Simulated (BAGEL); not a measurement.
# HF/3-21G (density fitting with cc-pvqz-jkfit) run of SiH3Br (SMILES [SiH3]Br)

Aim: the energy change on altering one bond length of SiH3Br at HF/3-21G (density fitting with cc-pvqz-jkfit), from 2 runs. 

The calculation is run with BAGEL 1.2.2.

12 further runs of the same task are left out: 6 that didn't finish, 6 set aside as unsound or not needed. Runs told in other sessions of the task aren't counted.

**Experimental background.**

All values here refer to gaseous SiH₃Br and are taken from reference compilations.

Microwave spectroscopy gives the Si–Br bond length. One compilation lists 2.210 Å [4]; another lists 2.209 Å [3], an old value that is labelled as an equilibrium length but is probably an effective one. An effective length includes zero-point motion and would normally exceed the minimum-energy distance by a few thousandths of an ångström, more than the difference between the two entries.

Four of the molecule's six fundamentals, all from vibrational spectroscopy, are given here. The two Si–H stretches nearly coincide, with the symmetric ν₁ (a₁) at 2200 cm⁻¹ and the degenerate ν₄ (e) at 2196 cm⁻¹ [2]. The symmetric SiH₃ deformation ν₂ (a₁) lies at 930 cm⁻¹, and the Si–Br stretch ν₃ (a₁) at 430 cm⁻¹ [2]. These are observed transitions, not harmonic frequencies. Anharmonicity matters most for the Si–H stretches, whose harmonic wavenumbers lie higher by roughly 80 cm⁻¹, far more than the separation of ν₁ and ν₄.

Gas-phase measurement of the electric dipole moment gives a total of 1.33 ± 0.03 D [1].

Photoelectron spectroscopy of the gas gives a Si 2p binding energy of 108.0 eV [5], quoted as one energy for the 2p level as a whole.

Sources

[1] a printed reference work, on gas-phase electric dipole moments of inorganic molecules
[2] a printed reference work, on vibrational frequencies of small polyatomic molecules
[3] a printed reference work, on microwave rotational spectra and molecular bond lengths
[4] a printed reference work, on gas-phase molecular structures of inorganic molecules
[5] a printed reference work, on core-level binding energies from photoelectron spectroscopy

This is context; the session makes no direct comparison.

### Step 1. The system as given

SiH3Br has 5 atoms, charge 0, and is taken as a singlet. SMILES: `[SiH3]Br`. The shape is that of a PBE0-D4/def2-TZVP optimisation.

Bond lengths: Si1–Br2 2.219 Å, Si1–H3 1.481 Å, Si1–H4 1.481 Å, Si1–H5 1.481 Å. Angles: Br2–Si1–H3 108.4°, Br2–Si1–H4 108.4°, Br2–Si1–H5 108.4°, H3–Si1–H4 110.5°, H3–Si1–H5 110.5°, H4–Si1–H5 110.5°.

### Step 2. A single-point energy at HF/3-21G (density fitting with cc-pvqz-jkfit)

calc.json

```json
{ "bagel": [

{
  "title": "molecule",
  "basis": "3-21g",
  "df_basis": "cc-pvqz-jkfit",
  "angstrom": true,
  "geometry": [
    { "atom": "Si", "xyz": [   -0.147420,    0.056100,   -0.043220 ] },
    { "atom": "Br", "xyz": [    1.853020,   -0.705130,    0.543250 ] },
    { "atom": "H", "xyz": [   -1.064550,   -0.105170,    1.107850 ] },
    { "atom": "H", "xyz": [   -0.625550,   -0.731350,   -1.202270 ] },
    { "atom": "H", "xyz": [   -0.015510,    1.485560,   -0.405610 ] }
  ]
},
{
  "title": "hf"
},
{
  "title": "print",
  "file": "orbitals.molden",
  "orbitals": true
}

]}
```

Run with:

```
$ BAGEL_NUM_THREADS=1 BAGEL calc.json > calc.out
```

Output:

```text
* using 1 threads per process

  ===============================================================
  ===============================================================

  *** Geometry ***

  { "atom" : "Si", "xyz" : [     -0.278583,      0.106014,     -0.081674 ] },
  { "atom" : "Br", "xyz" : [      3.501700,     -1.332503,      1.026594 ] },
  { "atom" : "H", "xyz" : [     -2.011708,     -0.198742,      2.093533 ] },
  { "atom" : "H", "xyz" : [     -1.182118,     -1.382051,     -2.271961 ] },
  { "atom" : "H", "xyz" : [     -0.029310,      2.807302,     -0.766492 ] },

  Number of auxiliary basis functions:      519

  Since a DF basis is specified, we compute 2- and 3-index integrals:
    o Being stored without compression. Storage requirement is 0.007 GB

  Number of basis functions:       41
  Number of electrons      :       52

    * METHOD: MOLECULE                             0.18

  *** RHF ***

  === Nuclear Repulsion ===
   150.8302341355

      * DIIS with orbital gradients will be used.

  === RHF iteration (3-21g) ===
      0      -2849.16636307          0.00829973           0.04
      1      -2849.19466789          0.00238013           0.04
      2      -2849.19657740          0.00049818           0.04
      3      -2849.19668652          0.00004435           0.04
      4      -2849.19668812          0.00001492           0.04
      5      -2849.19668827          0.00000356           0.04
      6      -2849.19668828          0.00000048           0.04
      7      -2849.19668828          0.00000005           0.04
      8      -2849.19668828          0.00000001           0.04
      9      -2849.19668828          0.00000000           0.04
    * SCF iteration converged.

    * Permanent dipole moment:
           (    0.801845,    -0.305129,     0.235082) a.u.

    * METHOD: HF                                   0.47

    * METHOD: PRINT                                0.00

  ===============================================================
```

It took 0.82 s on 1 thread of Arm Neoverse V2, shared host; peak memory 0.14 GiB.

### Step 3. The distorted shape at the same level

input.json

```json
{ "bagel": [

{
  "title": "molecule",
  "basis": "3-21g",
  "df_basis": "cc-pvqz-jkfit",
  "angstrom": true,
  "geometry": [
    { "atom": "Si", "xyz": [   -0.003994,    0.292314,    0.304465 ] },
    { "atom": "Br", "xyz": [    1.996446,   -0.468916,    0.890935 ] },
    { "atom": "H", "xyz": [   -0.921124,    0.131044,    1.455535 ] },
    { "atom": "H", "xyz": [   -0.625550,   -0.731350,   -1.202270 ] },
    { "atom": "H", "xyz": [    0.127916,    1.721774,   -0.057925 ] }
  ]
},
{ "title": "hf" },
{ "title": "print", "file": "orbitals.molden", "orbitals": true }

]}
```

Run with:

```
$ BAGEL_NUM_THREADS=1 BAGEL input.json > input.out
```

Output:

```text
* using 1 threads per process

  ===============================================================
  ===============================================================

  *** Geometry ***

  { "atom" : "Si", "xyz" : [     -0.007548,      0.552393,      0.575355 ] },
  { "atom" : "Br", "xyz" : [      3.772736,     -0.886123,      1.683623 ] },
  { "atom" : "H", "xyz" : [     -1.740672,      0.247637,      2.750563 ] },
  { "atom" : "H", "xyz" : [     -1.182118,     -1.382051,     -2.271961 ] },
  { "atom" : "H", "xyz" : [      0.241726,      3.253681,     -0.109462 ] },

  Number of auxiliary basis functions:      519

  Since a DF basis is specified, we compute 2- and 3-index integrals:
    o Being stored without compression. Storage requirement is 0.007 GB

  Number of basis functions:       41
  Number of electrons      :       52

    * METHOD: MOLECULE                             0.17

  *** RHF ***

  === Nuclear Repulsion ===
   149.0116036745

      * DIIS with orbital gradients will be used.

  === RHF iteration (3-21g) ===
      0      -2849.12508056          0.00861218           0.04
      1      -2849.15509301          0.00267527           0.03
      2      -2849.15744776          0.00056706           0.04
      3      -2849.15759290          0.00007055           0.04
      4      -2849.15759670          0.00002215           0.04
      5      -2849.15759703          0.00000479           0.04
      6      -2849.15759705          0.00000079           0.04
      7      -2849.15759705          0.00000011           0.04
      8      -2849.15759705          0.00000003           0.04
      9      -2849.15759705          0.00000001           0.04
    * SCF iteration converged.

    * Permanent dipole moment:
           (    0.675368,    -0.422154,     0.024417) a.u.

    * METHOD: HF                                   0.45

    * METHOD: PRINT                                0.00

  ===============================================================
```

It took 0.78 s on 1 thread of Arm Neoverse V2, shared host; peak memory 0.14 GiB.

### Step 4. What came out

Level: HF/3-21G (density fitting with cc-pvqz-jkfit).

| quantity | value |
| --- | --- |
| first shape: total energy | -2849.19669 Eh |
| first shape: dipole moment | 2.26 D |
| first shape: HOMO energy | -11.11 eV |
| first shape: LUMO energy | 3.03 eV |
| first shape: HOMO–LUMO gap | 14.13 eV |
| distorted shape: total energy | -2849.15760 Eh |
| distorted shape: dipole moment | 2.03 D |
| distorted shape: HOMO energy | -10.87 eV |
| distorted shape: LUMO energy | 2.92 eV |
| distorted shape: HOMO–LUMO gap | 13.80 eV |
| energy change with the Si1–H4 bond stretched from 1.481 to 1.925 Å | 1.064 eV |

With the Si1–H4 bond stretched from 1.481 to 1.925 Å the energy rises by 1.06 eV (103 kJ/mol). The first shape isn't relaxed at this level, so the change isn't measured from a minimum.
